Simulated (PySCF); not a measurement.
# HS (SMILES [SH]): levels of theory compared

We compute a comparison of 6 runs (UBLYP/def2-SVP, UBLYP/ma-def2-SVP, UBLYP/def2-SVPD, UBLYP/def2-TZVP, UBLYP/def2-TZVPD, UBLYP/def2-QZVPP) of HS. The job is set up through a Python script.

The results are computed with PySCF 2.14.0.

2 further runs of the same task are left out: 2 set aside as unsound or not needed.

**Experimental background.**

HS is a diatomic radical with a single S–H σ bond and an unpaired electron in a π orbital that is essentially a sulfur 3p lone-pair orbital. All values here are taken from reference works.

The ground-state bond length is 1.341 Å [9], in line with the usual equilibrium distance. The harmonic frequency of the same state is 2697.0 cm⁻¹ [9]; this is an older value, and later measurements run from about the same figure to some 15 cm⁻¹ above it. The bond dissociation energy D₀ is given as 3.53 eV [8], which is low against the usual value of about 3.6 eV. As a D₀, it is smaller than the well depth of a calculated potential curve by the zero-point energy, about 0.17 eV.

The bond is only weakly polar, with a dipole moment of 0.758 D [7].

Removing an electron from the π shell takes 10.4219 ± 0.0004 eV [4]. Adding one fills that shell and gives closed-shell HS⁻; the electron affinity is listed as 2.319 ± 0.01 eV [5] and as 2.314 eV [6], a difference that lies within the uncertainty of the first.

For the gas-phase enthalpy of formation, the values are 143.0 ± 0.8 kJ/mol at 298 K [3], 138.5 ± 8 kJ/mol at 298 K [2] and 145 ± 20 kJ/mol [1]. They span 6.5 kJ/mol and agree within their uncertainties, the first being much the most tightly bounded.

Sources

[1] a printed reference work, on thermochemical and electrochemical data tables
[2] a printed reference work, on heats of formation of free radicals
[3] a printed reference work, on enthalpies of formation of free radicals
[4] a printed reference work, on ionisation energies of gas-phase atoms and small molecules
[5] a printed reference work, on electron affinities from negative-ion charge transfer reactions
[6] a printed reference work, on electron affinities and ionization of atoms and molecules
[7] a printed reference work, on electric dipole moments of small molecules
[8] a printed reference work, on spectroscopic constants of diatomic molecules
[9] a printed reference work, on ab initio calculations of small molecule properties

This is context; the session makes no direct comparison.

## 1. The molecule

HS has 2 atoms, charge 0, and is taken as a doublet. SMILES: `[SH]`. The shape is that of a GFN2-xTB optimisation.

Bond lengths: S1–H2 1.330 Å.

## 2. The energy at UBLYP/def2-SVP (run 1)

File run.py:

```python
# [SH]
from pyscf import gto, dft

system = gto.M(
    atom='S 0.568010 -0.185670 0.292090; H -0.568010 0.185670 -0.292090',
    max_memory=1860,
    basis='def2-svp',
    spin=1,
    verbose=4,
)

calc0 = dft.UKS(system)
calc0.xc = 'blyp'
calc0.grids.level = 4
calc0.conv_tol = 1e-10
calc0.kernel()
if not calc0.converged:
    calc0 = calc0.newton().run(calc0.mo_coeff, calc0.mo_occ)

etot = calc0.e_tot
print(f'total energy: {etot:.8f} hartree')
```

Command:

```
$ OMP_NUM_THREADS=1 python run.py
```

Standard output:

```text
PySCF version 2.14.0

[INPUT] num. atoms = 2
[INPUT] num. electrons = 17
[INPUT] charge = 0
[INPUT] spin (= nelec alpha-beta = 2S) = 1
[INPUT] symmetry False subgroup None
[INPUT] Mole.unit = angstrom
[INPUT] Symbol           X                Y                Z      unit          X                Y                Z       unit  Magmom
[INPUT]  1 S      0.568010000000  -0.185670000000   0.292090000000 AA    1.073383336014  -0.350865449548   0.551970103724 Bohr   0.0
[INPUT]  2 H     -0.568010000000   0.185670000000  -0.292090000000 AA   -1.073383336014   0.350865449548  -0.551970103724 Bohr   0.0

nuclear repulsion = 6.36460058197775
number of shells = 11
number of NR pGTOs = 43
number of NR cGTOs = 23
basis = def2-svp
ecp = {}

[... 35 lines left out ...]
WARN: beta  nocc = 8  HOMO -0.26006427164733 >= LUMO -0.260064256656846
[... 1 line left out ...]
WARN: HOMO -0.260064256656847 >= LUMO -0.260064256656846
[... 34 lines left out ...]
converged SCF energy = -398.609429599371  <S^2> = 0.75200906  2S+1 = 2.0020081
total energy: -398.60942960 hartree
```

Run time: 1.4 s. Hardware: 1 thread of Arm Neoverse V1, shared host; peak memory 0.16 GiB.

## 3. A single-point energy at UBLYP/ma-def2-SVP (run 2)

File calc.py:

```python
# [SH]
from pyscf import gto, dft

mol = gto.Mole()
mol.atom = '''
S      1.073383    -0.350865     0.551970
H     -1.073383     0.350865    -0.551970
'''
mol.spin = 1
mol.charge = 0
mol.basis = 'ma-def2-svp'
mol.unit = 'bohr'
mol.verbose = 3
mol.max_memory = 1860
mol.build()

myscf = dft.UKS(mol, xc='blyp')
myscf.grids.level = 4
myscf.conv_tol = 1e-10
myscf.kernel()
if not myscf.converged:
    myscf = myscf.newton().run(myscf.mo_coeff, myscf.mo_occ)

e_final = myscf.e_tot
print('E = %.10f Eh' % e_final)
```

Command:

```
$ OMP_NUM_THREADS=1 python calc.py
```

Standard output:

```text
WARN: HOMO -0.261881491110542 >= LUMO -0.261881491110541

converged SCF energy = -398.611744188643  <S^2> = 0.75220036  2S+1 = 2.0021992
E = -398.6117441886 Eh
```

Run time: 1.6 s. Hardware: 1 thread of Arm Neoverse V1, shared host; peak memory 0.16 GiB.

Runs 3 to 4 aren't shown in full; the table further down has their settings and results.

## 4. A single-point energy at UBLYP/def2-TZVPD (run 5)

File calc.py:

```python
# [SH]
from pyscf import gto, dft

mol = gto.M(
    atom='S 0.568010 -0.185670 0.292090; H -0.568010 0.185670 -0.292090',
    max_memory=1860,
    basis='def2-tzvpd',
    verbose=3,
    spin=1,
)

calc0 = dft.UKS(mol, xc='blyp')
calc0.grids.level = 4
calc0.conv_tol = 1e-10
calc0.kernel()
if not calc0.converged:
    calc0 = calc0.newton().run(calc0.mo_coeff, calc0.mo_occ)

etot = calc0.e_tot
print('E = %.10f Eh' % etot)
```

Command:

```
$ OMP_NUM_THREADS=1 python calc.py
```

Standard output:

```text
WARN: HOMO -0.262180222585938 >= LUMO -0.262180222585935

converged SCF energy = -398.754008270306  <S^2> = 0.75323819  2S+1 = 2.0032356
E = -398.7540082703 Eh
```

It took 2.6 s on 1 thread of Arm Neoverse V1, shared host; peak memory 0.22 GiB.

## 5. The energy at UBLYP/def2-QZVPP (run 6)

File input.py:

```python
# [SH]
from pyscf import gto, dft

mol = gto.Mole()
mol.atom = [
    ('S', (0.568010, -0.185670, 0.292090)),
    ('H', (-0.568010, 0.185670, -0.292090)),
]
mol.charge = 0
mol.verbose = 3
mol.basis = 'def2-qzvpp'
mol.spin = 1
mol.max_memory = 1860
mol.build()

mf = dft.UKS(mol, xc='blyp')
mf.grids.level = 4
mf.conv_tol = 1e-10
mf.kernel()
if not mf.converged:
    mf = mf.newton().run(mf.mo_coeff, mf.mo_occ)

etot = mf.e_tot
print('E = %.10f Eh' % etot)
```

Command:

```
$ OMP_NUM_THREADS=1 python input.py
```

Standard output:

```text
WARN: HOMO -0.261904087116169 >= LUMO -0.261904087116165

converged SCF energy = -398.768447664851  <S^2> = 0.75332813  2S+1 = 2.0033254
E = -398.7684476649 Eh
```

Wall time 5.7 s (1 thread of Arm Neoverse V1, shared host); peak memory 0.38 GiB.

## 6. All runs side by side

```csv
run,level,energy (Eh),dipole moment (D),HOMO energy (eV),LUMO energy (eV),wall time
1,UBLYP/def2-SVP,-398.609430,0.92,-5.54,-5.35,1.4 s
2,UBLYP/ma-def2-SVP,-398.611744,1.07,-6.07,-5.87,1.6 s
3,UBLYP/def2-SVPD,-398.619224,0.75,-6.10,-5.89,1.9 s
4,UBLYP/def2-TZVP,-398.752386,0.84,-5.99,-5.71,2.1 s
5,UBLYP/def2-TZVPD,-398.754008,0.72,-6.10,-5.82,2.6 s
6,UBLYP/def2-QZVPP,-398.768448,0.76,-6.08,-5.78,5.7 s
```

Convergence of the HOMO energy (highest over α and β) of doublet HS with the basis set, against the last point:

```csv
basis set,from the last (eV),wall time
def2-SVP,+0.5417,1.4 s
ma-def2-SVP,+0.0118,1.6 s
def2-SVPD,-0.0111,1.9 s
def2-TZVP,+0.0935,2.1 s
def2-TZVPD,-0.0199,2.6 s
def2-QZVPP,+0.0000,5.7 s
```

Convergence of the total energy of doublet HS with the basis set, against the last point:

```csv
basis set,from the last (mEh),wall time
def2-SVP,+159.018,1.4 s
ma-def2-SVP,+156.703,1.6 s
def2-SVPD,+149.223,1.9 s
def2-TZVP,+16.062,2.1 s
def2-TZVPD,+14.439,2.6 s
def2-QZVPP,+0.000,5.7 s
```

## 7. What came out

| quantity | value |
| --- | --- |
| run 6: total energy | -398.76845 Eh |
| run 6: dipole moment | 0.76 D |
| run 6: HOMO energy (highest over α and β) | -6.08 eV |
| run 6: LUMO energy (lowest over α and β) | -5.78 eV |
| run 6: ⟨S²⟩ | 0.753 |

What this shows: For the HOMO energy (highest over α and β) of doublet HS to stay within 0.1 eV of the last point, ma-def2-SVP is the first point of the series from which all later ones do (1.6 s against 5.7 s). For the HOMO energy (highest over α and β) of doublet HS to stay within 0.02 eV of the last point, def2-TZVPD is the first point of the series from which all later ones do (2.6 s against 5.7 s). The dipole moment (its size) runs from 0.72 D (UBLYP/def2-TZVPD) to 1.07 D (UBLYP/ma-def2-SVP). All runs together took 15 s, the longest 5.7 s.
